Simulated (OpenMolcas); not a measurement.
# F2 (fluorine) at CCSD(T)/def2-SVP

What is the vertical singlet–triplet gap of F2 (fluorine) at CCSD(T)/def2-SVP? 

Program for the calculation: OpenMolcas 26.06.

**Experimental background.**

The values below, for gaseous F₂ in its electronic ground state, are compiled in reference works and serve as a guide rather than as fine tests. The bond dissociation energy is given as 37.8 kcal/mol at 298 K [1], 156 kJ/mol [3] and 1.66 eV [2]. The last exceeds the usual zero-kelvin value of 1.60 eV by about the zero-point energy. A static calculation without spin–orbit coupling gives a well deeper than the zero-kelvin dissociation energy by about 0.09 eV: some 0.06 eV is zero-point energy, and 0.03 eV comes from the spin–orbit lowering of the two separated atoms. The dissociation enthalpy at 298 K lies about 0.04 eV above the zero-kelvin value.

The equilibrium bond length is 1.4119 Å from Raman spectroscopy [4], also listed as 1.41 Å [2]. An old value of 1.435 Å [5] is too long. The rotational constant, 0.89 cm⁻¹ [9], agrees with the shorter distance; the longer one would give about 0.86 cm⁻¹.

For the stretching vibration, the harmonic constant is 916.6 cm⁻¹ [2], and this is the number to set beside a harmonic calculation. An older value of 892 cm⁻¹ [8] lies near the observed fundamental, which anharmonicity places some 20 cm⁻¹ below the harmonic constant.

The first ionisation energy is 15.686 eV [2] or, rounded, 15.7 eV [6]; an old value of 15.83 eV [7] is high against the usual 15.7 eV. The electron affinity is 2.96 eV [10], an older value slightly below the usual 3.0–3.1 eV. It is to be compared with a calculation in which the anion is relaxed to its own, much longer bond length. The polarizability volume is 1.3 Å³ [11], a rounded older value.

Sources

[1] a printed reference work, on bond dissociation energies of gaseous molecules
[2] a printed reference work, on atomic polarizabilities and spectroscopic constants of diatomic molecules
[3] a printed reference work, on preparation and properties of halogen fluorides
[4] a printed reference work, on bond lengths and angles of gas-phase inorganic molecules
[5] a printed reference work, on semiempirical orbital calculations compared with observed diatomic molecules
[6] a printed reference work, on Hartree-Fock wave functions of diatomic molecules
[7] a printed reference work, on ionisation energies of atoms and small molecules
[8] a printed reference work, on real-space finite-difference calculations of diatomic molecules
[9] a printed reference work, on rotational energy levels and spectroscopy of linear molecules
[10] a printed reference work, on molecular dipole moments, polarizabilities and electron affinities
[11] a printed reference work, on intermolecular forces, dipole moments and molecular polarizabilities

This is context; the session makes no direct comparison.

## 1. The structure to begin with

F2 has 2 atoms, charge 0, and is taken as a singlet. SMILES: `FF`. The coordinates come from a PBE0-D4/def2-TZVP relaxation.

Bond lengths: F1–F2 1.376 Å.

## 2. A single-point energy at CCSD(T)/def2-SVP

Contents of job.inp:

```
&GATEWAY
  BasLib=$CurrDir
  Coord
  2
  bohr
  F     -1.10341108     0.40137783    -0.55746921
  F      1.10341108    -0.40137783     0.55746921
  Basis=def2-SVP
  Group=NoSym

&SEWARD

&SCF
  PrOrbitals=0

&RASSCF
  FileOrb=$Project.ScfOrb
  Spin=1
  Nactel=0 0 0
  Inactive=9
  Ras2=0
  OutOrbitals=Canonical
  OrbListing=Nothing

&MOTRA
  JobIph
  Frozen=2

&CCSDT
  CCT
  Triples=2
  Iterations=50
  Extrapolation=5 4
```

The basis set def2-SVP is read from a file made from the Basis Set Exchange's data (not shown).

Run with:

```console
$ export MOLCAS_MEM=1860
$ pymolcas job.inp > job.log
```

Log:

```text
--- Start Module: gateway ---
[...]
--- Stop Module: gateway /rc=_RC_ALL_IS_WELL_ ---
[...]
      Basis functions           28
[...]
       Convergence after   8 Iterations
[...]
::    Total SCF energy                               -198.5102479613
[...]
      Total spin, S                                     0.0000000000
[...]
      Number of active orbitals                  0
[...]
      Spin quantum number                      0.0
[...]
      Active orbitals                            0
[...]
      Number of CSFs                             1
[...]
      Number of root(s) required                 1
[...]
      Convergence after  4 iterations
[...]
      Natural orbitals and occupation numbers for root  1
      ************************************************************************************************************************
      *                                                    Final results                                                     *
      ************************************************************************************************************************
[...]
::    RASSCF root number  1 Total energy:   -198.51024796
[...]
      Total electronic charge=   18.000000
      Total            charge=   -0.000000
[...]
      Dipole Moment (debye):
      Origin of the operator (angstrom)=    0.0000    0.0000    0.0000
                   X=  1.2360E-14               Y=  9.3897E-15               Z= -1.2336E-15           Total=  1.5571E-14
      Quadrupole Moment (debye*angstrom):
[...]
--- Start Module: motra ---
[...]
      *** WARNING: Default frozen orbitals is overwritten by user input.
      *** Default values:   2
[...]
--- Stop Module: motra /rc=_RC_ALL_IS_WELL_ ---
--- Start Module: ccsdt ---
[...]
      Convergence after                    13  Iterations
      Total energy (diff) :    -198.90593745      -0.00000006
[...]
 METHOD                       : CCSD+T(CCSD)+<T3(1)WT1> = CCSD(T)
[...]
       CCSD     =      -198.9059374473059
[...]
--- Stop Module: ccsdt /rc=_RC_ALL_IS_WELL_ ---
[...]
```

Run time: 4.8 s. Hardware: 1 thread of Intel Xeon Platinum 8488C (Sapphire Rapids), shared host; peak memory 0.37 GiB.

## 3. The triplet at the same level

Contents of job.inp:

```
>>> EXPORT MOLCAS_PRINT=2

&GATEWAY
 BasLib
 $CurrDir
 Coord
 2
 bohr
 F     -1.10341108     0.40137783    -0.55746921
 F      1.10341108    -0.40137783     0.55746921
 Basis
 def2-SVP
 Group
 NoSym

&SEWARD

&SCF
 UHF
 Spin
 3
 PrOrbitals
 0

&RASSCF
 FileOrb
 $Project.UnaOrb
 Spin
 3
 Nactel
 2 0 0
 Inactive
 8
 Ras2
 2
 OutOrbitals
 Canonical
 OrbListing
 Nothing

&MOTRA
 JobIph
 Frozen
 2

&CCSDT
 CCT
 Triples
 3
 Iterations
 50
 Extrapolation
 5 4
```

The basis set def2-SVP is read from a file made from the Basis Set Exchange's data (not shown).

Run with:

```console
$ export MOLCAS_MEM=1860
$ pymolcas job.inp > job.log
```

Log:

```text
--- Start Module: gateway ---
[...]
--- Stop Module: gateway /rc=_RC_ALL_IS_WELL_ ---
[...]
      Basis functions           28
[...]
       Convergence after  19 Iterations
[...]
::    Total SCF energy                               -198.3875559782
[...]
      Total spin, S                                     1.0092556746
[...]
      Number of active orbitals                  2
[...]
      Spin quantum number                      1.0
[...]
      Active orbitals                            2
[...]
      Number of CSFs                             1
[...]
      Number of root(s) required                 1
[...]
      Convergence after  7 iterations
[...]
      printout of CI-coefficients larger than  0.05 for root  1
      energy=    -198.365818
      conf/sym  11     Coeff  Weight
             1  uu   1.00000 1.00000
      Natural orbitals and occupation numbers for root  1
      sym 1:   1.000000   1.000000
      ************************************************************************************************************************
      *                                                    Final results                                                     *
[...]
::    RASSCF root number  1 Total energy:   -198.36581833
[...]
      Total electronic charge=   18.000000
      Total            charge=   -0.000000
[...]
      Dipole Moment (debye):
      Origin of the operator (angstrom)=    0.0000    0.0000    0.0000
                   X= -5.4717E-13               Y= -1.0189E-12               Z= -9.7245E-13           Total=  1.5111E-12
      Quadrupole Moment (debye*angstrom):
[...]
--- Start Module: motra ---
[...]
      *** WARNING: Default frozen orbitals is overwritten by user input.
      *** Default values:   2
[...]
--- Stop Module: motra /rc=_RC_ALL_IS_WELL_ ---
--- Start Module: ccsdt ---
[...]
      Convergence after                    12  Iterations
      Total energy (diff) :    -198.75976534       0.00000005
[...]
 METHOD                       : CCSD+T(CCSD)+<T3(1)WT1>+<T3(1)UT2> = CCSD(T)
[...]
       CCSD     =      -198.7597653382589
[...]
--- Stop Module: ccsdt /rc=_RC_ALL_IS_WELL_ ---
[...]
```

Wall time 5.1 s (1 thread of Intel Xeon Platinum 8488C (Sapphire Rapids), shared host); peak memory 0.37 GiB.

## 4. Outcome

At CCSD(T)/def2-SVP, 2 core orbitals frozen:

| quantity | value |
| --- | --- |
| singlet: total energy | -198.91418 Eh |
| singlet: dipole moment (mean-field density) | 0.00 D |
| singlet: HOMO energy (Hartree–Fock orbitals) | -18.00 eV |
| singlet: LUMO energy (Hartree–Fock orbitals) | 3.48 eV |
| singlet: HOMO–LUMO gap (Hartree–Fock orbitals) | 21.48 eV |
| singlet: correlation energy (2 core orbitals frozen) | -403.9 mEh |
| singlet: (T) correction | -8.24 mEh |
| triplet: total energy | -198.76825 Eh |
| triplet: (T) correction | -8.48 mEh |
| vertical energy of the triplet above the singlet | 3.971 eV |

**Reading.** At this shape the triplet lies 3.97 eV (92 kcal/mol) above the singlet. The triples (singlet) make up 2.0 % of the correlation energy.
